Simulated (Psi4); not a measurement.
**GeH3Cl (chlorogermane) at B2PLYP/def2-TZVP (density fitting for correlation)**

Aim: the energy change on altering one bond length of GeH3Cl (chlorogermane) at B2PLYP/def2-TZVP (density fitting for correlation), from 2 runs. The job is set up through a Python script.

Program for the calculation: Psi4 1.11.

2 further runs of the same task are left out: 2 that didn't finish.

**Experimental background.**

The values here refer to the free GeH₃Cl molecule, a symmetric top of C₃ᵥ symmetry, and all are compiled values from reference works. The Ge–Cl bond length is 2.150 Å, from infrared and microwave spectroscopy of the gas [3]. The total electric dipole moment in the gas phase is 2.13 ± 0.02 D [2].

Vibrational spectroscopy of the gas gives all six fundamentals, three of species a₁ and three doubly degenerate ones of species e. The Ge–H stretches lie at 2121 cm⁻¹ (ν₁, a₁) and 2129.1 cm⁻¹ (ν₄, e) [1]. The GeH₃ deformations follow at 848 cm⁻¹ (ν₂, a₁) and 874.7 cm⁻¹ (ν₅, e), and the GeH₃ rock at 603.9 cm⁻¹ (ν₆, e) [1]. The lowest fundamental, mainly the Ge–Cl stretch, is at 423 cm⁻¹ (ν₃, a₁) [1]. The two Ge–H stretches are thus only about 8 cm⁻¹ apart, with the degenerate one higher, while the two deformations differ by about 27 cm⁻¹ in the same order.

These are observed fundamentals, and anharmonicity places the two Ge–H stretches some tens of cm⁻¹ below the corresponding harmonic frequencies, with much smaller effects expected for the Ge–Cl stretch. The compiled values suit a general check of a calculation better than a fine test.

Sources

[1] a printed reference work, on vibrational frequencies of small polyatomic molecules
[2] a printed reference work, on gas-phase electric dipole moments of inorganic molecules
[3] a printed reference work, on gas-phase molecular structures, bond lengths and angles

This is context; the session makes no direct comparison.

### Step 1. The structure to begin with

GeH3Cl has 5 atoms, charge 0, and is taken as a singlet. SMILES: `[Cl][GeH3]`. The shape is that of a PBE0-D4/def2-TZVP optimisation.

Bond lengths: Cl1–Ge2 2.155 Å, Ge2–H3 1.532 Å, Ge2–H4 1.532 Å, Ge2–H5 1.532 Å. Angles: Cl1–Ge2–H3 107.1°, Cl1–Ge2–H4 107.1°, Cl1–Ge2–H5 107.1°, H3–Ge2–H4 111.7°, H3–Ge2–H5 111.7°, H4–Ge2–H5 111.7°.

### Step 2. The energy at B2PLYP/def2-TZVP (density fitting for correlation)

File clgeh3.xyz:

```xyz
5
ClGeH3
Cl    -1.875800    -0.025100     0.641300
Ge     0.161800    -0.013900    -0.060600
H      0.160400     0.656200    -1.438100
H      0.619000    -1.473700    -0.140600
H      0.984500     0.782900     0.956700
```

File calc.py:

```python
import psi4

psi4.set_memory('1600 MB')
psi4.set_num_threads(1)
psi4.core.set_output_file('output.dat', False)

with open('clgeh3.xyz') as f:
    atoms = ''.join(f.readlines()[2:])
mol = psi4.geometry('0 1\n' + atoms + 'symmetry c1')

options = {'reference': 'rks', 'puream': True, 'e_convergence': 1e-09, 'd_convergence': 1e-08, 'scf_type': 'pk', 'dft_radial_points': 99, 'dft_spherical_points': 590, 'num_frozen_docc': 14}
psi4.set_options(options)

result = psi4.energy("b2plyp/def2-TZVP", molecule=mol)
print('E =', round(result, 9))
for k, v in sorted(psi4.core.scalar_variables().items()):
    print(f'{k:45s} {v:18.10f}')
```

On the command line:

```bash
$ python calc.py
```

output.dat, shortened:

```text
[...]
  Running in c1 symmetry.
[...]
  Nuclear repulsion =  176.393821920947829
[...]
  Multiplicity = 1
[...]
  Nalpha       = 26
  Nbeta        = 26
[...]
    Number of basis functions: 103
[...]
   @RKS iter   1: -2536.92450582757056   -2.07881e+00   2.87439e-02 ADIIS/DIIS
[...]
   @RKS iter  11: -2538.39844271684660    4.09273e-12   4.91823e-09 DIIS
[...]
    Orbital Energies [Eh]
    ---------------------
    Doubly Occupied:
       1A   -401.491081     2A   -102.893096     3A    -50.793150
       4A    -45.133853     5A    -45.132568     6A    -45.132568
       7A     -9.899540     8A     -7.537793     9A     -7.533956
      10A     -7.533956    11A     -6.651975    12A     -4.744403
      13A     -4.740568    14A     -4.740568    15A     -1.423124
      16A     -1.420177    17A     -1.420177    18A     -1.416042
      19A     -1.416042    20A     -0.924814    21A     -0.643004
      22A     -0.438664    23A     -0.438653    24A     -0.432100
      25A     -0.366692    26A     -0.366687
[...]
  @RKS Final Energy: -2538.39844271684660
   => Energetics <=
    Nuclear Repulsion Energy =            176.3938219209478291
    One-Electron Energy =               -3883.7585439222189052
    Two-Electron Energy =                1220.5753149530189603
    DFT Exchange-Correlation Energy =     -51.6090356685945011
    Empirical Dispersion Energy =           0.0000000000000000
    VV10 Nonlocal Energy =                  0.0000000000000000
    Total Energy =                      -2538.3984427168470575
[...]
 Multipole Moments:
 ------------------------------------------------------------------------------------
     Multipole            Electronic (a.u.)      Nuclear  (a.u.)        Total (a.u.)
 ------------------------------------------------------------------------------------
 L = 1.  Multiply by 2.5417464519 to convert [e a0] to [Debye]
 Dipole X            :          2.3701552           -1.6106042            0.7595509
 Dipole Y            :          0.0129202           -0.0087801            0.0041402
 Dipole Z            :         -0.8167499            0.5550220           -0.2617280
 Magnitude           :                                                    0.8033905
[...]
```

On the terminal:

```text
E = -2538.543463811
B2PLYP DOUBLE-HYBRID CORRECTION ENERGY             -0.1450210941
B2PLYP TOTAL ENERGY                             -2538.5434638109
CURRENT ENERGY                                  -2538.5434638109
CURRENT REFERENCE ENERGY                        -2538.3984427168
DD SOLVATION ENERGY                                 0.0000000000
DFT FUNCTIONAL TOTAL ENERGY                     -2538.3984427168
DFT TOTAL ENERGY                                -2538.5434638109
DFT VV10 ENERGY                                     0.0000000000
DFT XC ENERGY                                     -51.6090356686
DOUBLE-HYBRID CORRECTION ENERGY                    -0.1450210941
GRID ELECTRONS ALPHA                               25.9999999220
GRID ELECTRONS BETA                                25.9999999220
GRID ELECTRONS TOTAL                               51.9999998439
NUCLEAR REPULSION ENERGY                          176.3938219209
ONE-ELECTRON ENERGY                             -3883.7585439222
PCM POLARIZATION ENERGY                             0.0000000000
PE ENERGY                                           0.0000000000
SCF ITERATION ENERGY                            -2538.3984427168
SCF ITERATIONS                                     11.0000000000
SCF TOTAL ENERGY                                -2538.3984427168
TWO-ELECTRON ENERGY                              1220.5753149530
XC GRID RADIAL POINTS                              99.0000000000
XC GRID SPHERICAL POINTS                          590.0000000000
XC GRID TOTAL POINTS                           275841.0000000000
```

Run time: 33 s. Hardware: 1 thread of Intel Xeon Platinum 8259CL at 2.50GHz (Skylake/Cascade Lake), shared host; peak memory 0.7 GiB.

### Step 3. The distorted shape at the same level

File job.py:

```python
import psi4

psi4.set_memory('1600 MB')
psi4.set_num_threads(1)
psi4.set_output_file('clgeh3.out', False)

molecule = psi4.geometry("""
Cl    -5.41034826    -1.85429943    -1.09500369
Ge    -1.55984230    -1.83313450    -2.42140246
H     -1.56248792    -0.56682902    -5.02450020
H     -0.69585952    -4.59175669    -2.57258055
H      1.86043537     1.47946658     1.80790098
units bohr
symmetry c1
""")

options = {'basis': 'def2-TZVP', 'reference': 'rks', 'puream': True, 'e_convergence': 1e-09, 'd_convergence': 1e-08, 'scf_type': 'pk', 'dft_radial_points': 99, 'dft_spherical_points': 590, 'num_frozen_docc': 14}
psi4.set_options(options)

e_tot = psi4.energy('B2PLYP', molecule=molecule)
print(f'total energy {e_tot:.8f} hartree = {e_tot * 27.211386:.5f} eV')
```

On the command line:

```bash
$ python job.py
```

clgeh3.out, shortened:

```text
[...]
  Running in c1 symmetry.
[...]
  Nuclear repulsion =  169.187762606360423
[...]
  Multiplicity = 1
[...]
  Nalpha       = 26
  Nbeta        = 26
[...]
    Number of basis functions: 103
[...]
   @RKS iter   1: -2536.30982142237372   -1.78921e+00   2.96255e-02 DIIS/ADIIS
[...]
   @RKS iter  14: -2538.22385385423513   -5.45697e-12   3.74438e-09 DIIS
[...]
    Orbital Energies [Eh]
    ---------------------
    Doubly Occupied:
       1A   -401.537004     2A   -102.923113     3A    -50.837149
       4A    -45.178274     5A    -45.177021     6A    -45.175942
       7A     -9.928793     8A     -7.567061     9A     -7.563394
      10A     -7.562915    11A     -6.694452    12A     -4.786476
      13A     -4.784007    14A     -4.780994    15A     -1.464346
      16A     -1.462853    17A     -1.459994    18A     -1.458634
      19A     -1.456995    20A     -0.949921    21A     -0.647258
      22A     -0.464578    23A     -0.457329    24A     -0.412625
      25A     -0.391194    26A     -0.267435
[...]
  @RKS Final Energy: -2538.22385385423513
   => Energetics <=
    Nuclear Repulsion Energy =            169.1877626063604225
    One-Electron Energy =               -3867.6065520579923032
    Two-Electron Energy =                1211.7187940703881850
    DFT Exchange-Correlation Energy =     -51.5238584729920248
    Empirical Dispersion Energy =           0.0000000000000000
    VV10 Nonlocal Energy =                  0.0000000000000000
    Total Energy =                      -2538.2238538542355855
[...]
 Multipole Moments:
 ------------------------------------------------------------------------------------
     Multipole            Electronic (a.u.)      Nuclear  (a.u.)        Total (a.u.)
 ------------------------------------------------------------------------------------
 L = 1.  Multiply by 2.5417464519 to convert [e a0] to [Debye]
 Dipole X            :          0.6150650           -0.6186282           -0.0035632
 Dipole Y            :         -1.5339841            0.9519667           -0.5820174
 Dipole Z            :         -2.7358835            1.7816380           -0.9542455
 Magnitude           :                                                    1.1177394
[...]
```

Standard output:

```text
total energy -2538.38391441 hartree = -69072.94451 eV
```

Run time: 30 s. Hardware: 1 thread of Intel Xeon Platinum 8259CL at 2.50GHz (Skylake/Cascade Lake), shared host; peak memory 0.69 GiB.

### Step 4. Summary of results

Level: B2PLYP/def2-TZVP (density fitting for correlation), 14 core orbitals frozen.

```
                                                          quantity           value
                                         first shape: total energy  -2538.54346 Eh
                    first shape: HOMO energy (SCF part's orbitals)        -9.98 eV
                    first shape: LUMO energy (SCF part's orbitals)         0.96 eV
                  first shape: HOMO–LUMO gap (SCF part's orbitals)        10.94 eV
                                     distorted shape: total energy  -2538.38391 Eh
                distorted shape: HOMO energy (SCF part's orbitals)        -7.28 eV
                distorted shape: LUMO energy (SCF part's orbitals)        -3.39 eV
              distorted shape: HOMO–LUMO gap (SCF part's orbitals)         3.89 eV
energy change with the Ge2–H5 bond stretched from 1.532 to 3.370 Å        4.342 eV
```

What this shows: One bond (distorted shape) is far stretched, which a spin-restricted single reference describes badly; perturbation theory on it can break down and give far too much correlation. With the Ge2–H5 bond stretched from 1.532 to 3.370 Å the energy rises by 4.34 eV (100 kcal/mol). The first shape isn't relaxed at this level, so the change isn't measured from a minimum. A restricted reference can't describe the breaking bond well at this length.
